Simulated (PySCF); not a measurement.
**GeH4 (germane) at HF/3-21G**

What is the vertical ionisation energy of GeH4 (germane) at HF/3-21G? 

The results are computed with PySCF 2.14.0.

3 further runs of the same task are left out: 3 set aside as unsound or not needed. Runs told in other sessions of the task aren't counted.

**What is known from experiment.**

All the values below are taken from reference works and serve as general checks on a calculation rather than fine tests.

The Ge-H bond length of the tetrahedral molecule is given as 1.5251 Å, from infrared and Raman spectroscopy [2], and as 1.527 Å [1]. The two differ by about 0.002 Å, so either can serve as the reference for a computed geometry.

The fundamentals from vibrational spectroscopy are ν1 (a1) at 2106 cm⁻¹, ν2 (e) at 930.9 cm⁻¹, ν3 (t2) at 2113.6 cm⁻¹ and ν4 (t2) at 819.3 cm⁻¹ [3]. The antisymmetric stretch is also listed at 2114 cm⁻¹ [1]. In these older values the two stretches lie about 8 cm⁻¹ apart; later high-resolution work puts them closer still, within roughly 1 cm⁻¹, so their order is a poor test of a harmonic calculation. Against a static calculation, zero-point motion lengthens the bond by roughly 0.01 Å, and anharmonicity lowers the stretching fundamentals by roughly 80 cm⁻¹ from their harmonic values.

Soft X-ray absorption shows Ge 3p excitation lines at 124.7 and 129.7 eV [4]. These compare with energies of core-excited states, not with ground-state orbital energies.

The ⁷³Ge NMR shift is −283.7 ppm relative to Me4Ge [5], probably measured in the liquid or in solution rather than in the gas, so it is only a rough guide for the free molecule; a computed counterpart needs the shielding of both molecules at the same level of theory.

Two energies call for caution. The proton affinity, for formation of GeH5⁺, is 166.2 kcal/mol from work of 1980 [6]; it is tied to the scale of its time, and the later scale is higher. The first ionisation potential is listed as 11.33 eV [6], an old onset value well above the adiabatic threshold of about 10.5 eV from later photoionisation work, and it is not a sound reference for an adiabatic calculation.

Sources

[1] a printed reference work, on XH stretching frequencies of simple hydrides
[2] a printed reference work, on gas-phase molecular structures, bond lengths and angles
[3] a printed reference work, on vibrational frequencies of small polyatomic molecules
[4] a printed reference work, on synchrotron absorption and photoionization spectroscopy of molecules
[5] a printed reference work, on NMR chemical shifts of germanium, tin and lead
[6] a printed reference work, on gas-phase ion energetics and ionization potentials

This is context; the session makes no direct comparison.

### 1 The structure to begin with

GeH4: 5 atoms, total charge 0, spin state singlet. SMILES: `[GeH4]`. The shape is that of a PBE0-D4/def2-TZVP optimisation.

Bond lengths: Ge1–H2 1.534 Å, Ge1–H3 1.534 Å, Ge1–H4 1.534 Å, Ge1–H5 1.534 Å. Angles: H2–Ge1–H3 109.5°, H2–Ge1–H4 109.5°, H2–Ge1–H5 109.5°, H3–Ge1–H4 109.5°, H3–Ge1–H5 109.5°, H4–Ge1–H5 109.5°.

### 2 A single-point energy at HF/3-21G

File job.py:

```python
from pyscf import gto

mol = gto.M(
    atom='''
Ge     0.000189     0.000189     0.000000
H      2.169595    -1.429200     1.286148
H     -2.340993    -0.056692     1.708690
H     -0.622098    -1.264416    -2.533367
H      0.793307     2.750307    -0.461282
''',
    max_memory=1860,
    verbose=3,
    unit='bohr',
    charge=0,
    basis='3-21g',
)

mf = mol.RHF()
mf.conv_tol = 1e-10
mf.kernel()
if not mf.converged:
    mf = mf.newton().run(mf.mo_coeff, mf.mo_occ)

etot = mf.e_tot
print(f'total energy: {etot:.8f} hartree')
```

Command:

```
$ OMP_NUM_THREADS=1 python job.py
```

The program printed:

```text
converged SCF energy = -2067.61952589303
total energy: -2067.61952589 hartree
```

It took 0.79 s on 1 thread of Arm Neoverse V1, shared host; peak memory 0.11 GiB.

### 3 The doublet cation at the same level

File geometry.xyz:

```xyz
5
GeH4
Ge     0.000100     0.000100     0.000000
H      1.148100    -0.756300     0.680600
H     -1.238800    -0.030000     0.904200
H     -0.329200    -0.669100    -1.340600
H      0.419800     1.455400    -0.244100
```

File input.py:

```python
from pyscf import gto

mol = gto.M(
    atom='geometry.xyz',
    spin=1,
    charge=1,
    max_memory=1860,
    verbose=4,
    basis='3-21g',
)

myscf = mol.UHF()
myscf.conv_tol = 1e-10
myscf.kernel()
if not myscf.converged:
    myscf = myscf.newton().run(myscf.mo_coeff, myscf.mo_occ)

energy = myscf.e_tot
print('E = %.10f Eh' % energy)
```

Command:

```
$ OMP_NUM_THREADS=1 python input.py
```

The program printed:

```text
PySCF version 2.14.0

[INPUT] num. atoms = 5
[INPUT] num. electrons = 35
[INPUT] charge = 1
[INPUT] spin (= nelec alpha-beta = 2S) = 1
[INPUT] symmetry False subgroup None
[INPUT] Mole.unit = angstrom
[INPUT] Symbol           X                Y                Z      unit          X                Y                Z       unit  Magmom
[INPUT]  1 Ge     0.000100000000   0.000100000000   0.000000000000 AA    0.000188972612   0.000188972612   0.000000000000 Bohr   0.0
[INPUT]  2 H      1.148100000000  -0.756300000000   0.680600000000 AA    2.169594563613  -1.429199868009   1.286147600379 Bohr   0.0
[INPUT]  3 H     -1.238800000000  -0.030000000000   0.904200000000 AA   -2.340992723111  -0.056691783737   1.708690361832 Bohr   0.0
[INPUT]  4 H     -0.329200000000  -0.669100000000  -1.340600000000 AA   -0.622097840207  -1.264415749946  -2.533366842592 Bohr   0.0
[INPUT]  5 H      0.419800000000   1.455400000000  -0.244100000000 AA    0.793307027092   2.750307401692  -0.461282147006 Bohr   0.0

nuclear repulsion = 45.4204242212624
number of shells = 18
number of NR pGTOs = 66
number of NR cGTOs = 30
basis = 3-21g
ecp = {}

******** <class 'pyscf.scf.uhf.UHF'> ********
method = UHF
initial guess = minao
damping factor = 0
level_shift factor = 0
DIIS = <class 'pyscf.scf.diis.CDIIS'>
diis_start_cycle = 1
diis_space = 8
diis_damp = 0
SCF conv_tol = 1e-10
SCF conv_tol_grad = None
SCF max_cycles = 50
direct_scf = True
direct_scf_tol = 1e-13
number electrons alpha = 18  beta = 17
Set gradient conv threshold to 1e-05
init E= -2065.38086540052
[... the frontier-level lines of each cycle are left out ...]


cycle= 1 E= -2067.14289730674  delta_E= -1.76  |g|= 0.182  |ddm|= 1.07
cycle= 2 E= -2067.1810786248  delta_E= -0.0382  |g|= 0.0556  |ddm|= 0.318
cycle= 3 E= -2067.18595933188  delta_E= -0.00488  |g|= 0.0224  |ddm|= 0.104
cycle= 4 E= -2067.18707280014  delta_E= -0.00111  |g|= 0.00758  |ddm|= 0.0557
cycle= 5 E= -2067.18728164124  delta_E= -0.000209  |g|= 0.00338  |ddm|= 0.0229
cycle= 6 E= -2067.18735628713  delta_E= -7.46e-05  |g|= 0.00278  |ddm|= 0.0115
cycle= 7 E= -2067.18741819959  delta_E= -6.19e-05  |g|= 0.00258  |ddm|= 0.0108
cycle= 8 E= -2067.18764413552  delta_E= -0.000226  |g|= 0.00142  |ddm|= 0.0561
cycle= 9 E= -2067.18769533846  delta_E= -5.12e-05  |g|= 0.000692  |ddm|= 0.0296
cycle= 10 E= -2067.18770148357  delta_E= -6.15e-06  |g|= 0.000407  |ddm|= 0.00898
cycle= 11 E= -2067.18770316619  delta_E= -1.68e-06  |g|= 0.000249  |ddm|= 0.00451
cycle= 12 E= -2067.1877035471  delta_E= -3.81e-07  |g|= 0.000255  |ddm|= 0.0025
cycle= 13 E= -2067.18770391744  delta_E= -3.7e-07  |g|= 0.000165  |ddm|= 0.00176
cycle= 14 E= -2067.18770427989  delta_E= -3.62e-07  |g|= 0.000157  |ddm|= 0.00178
cycle= 15 E= -2067.18770459952  delta_E= -3.2e-07  |g|= 5.22e-05  |ddm|= 0.00216
cycle= 16 E= -2067.18770465649  delta_E= -5.7e-08  |g|= 1.53e-05  |ddm|= 0.00106
cycle= 17 E= -2067.18770466059  delta_E= -4.1e-09  |g|= 5.66e-06  |ddm|= 0.000211
cycle= 18 E= -2067.18770466131  delta_E= -7.16e-10  |g|= 2e-06  |ddm|= 0.0001
cycle= 19 E= -2067.18770466138  delta_E= -7.69e-11  |g|= 9.16e-07  |ddm|= 2.93e-05
Extra cycle  E= -2067.18770466139  delta_E= -4.55e-12  |g|= 8.24e-07  |ddm|= 1.91e-06
converged SCF energy = -2067.18770466139  <S^2> = 0.76022057  2S+1 = 2.0101946
E = -2067.1877046614 Eh
```

Run time: 0.91 s. Hardware: 1 thread of Arm Neoverse V1, shared host; peak memory 0.11 GiB.

### 4 Summary of results

Level: HF/3-21G.

| quantity | value |
| --- | --- |
| singlet GeH4: total energy | -2067.61953 Eh |
| singlet GeH4: dipole moment | 0.00 D |
| singlet GeH4: HOMO energy | -12.80 eV |
| singlet GeH4: LUMO energy | 4.93 eV |
| singlet GeH4: HOMO–LUMO gap | 17.73 eV |
| doublet cation: total energy | -2067.18770 Eh |
| doublet cation: HOMO energy (highest over α and β) | -19.36 eV |
| doublet cation: LUMO energy (lowest over α and β) | -10.81 eV |
| doublet cation: ⟨S²⟩ | 0.760 |
| vertical ionisation energy (to the doublet cation) | 11.750 eV |

**Reading.** The vertical ionisation energy comes to 11.75 eV (271 kcal/mol). The negative HOMO energy of the first species, 12.80 eV, lies 1.05 eV above that difference. Mulliken charges (doublet cation) run from -0.02 on H2 to +0.87 on Ge1.
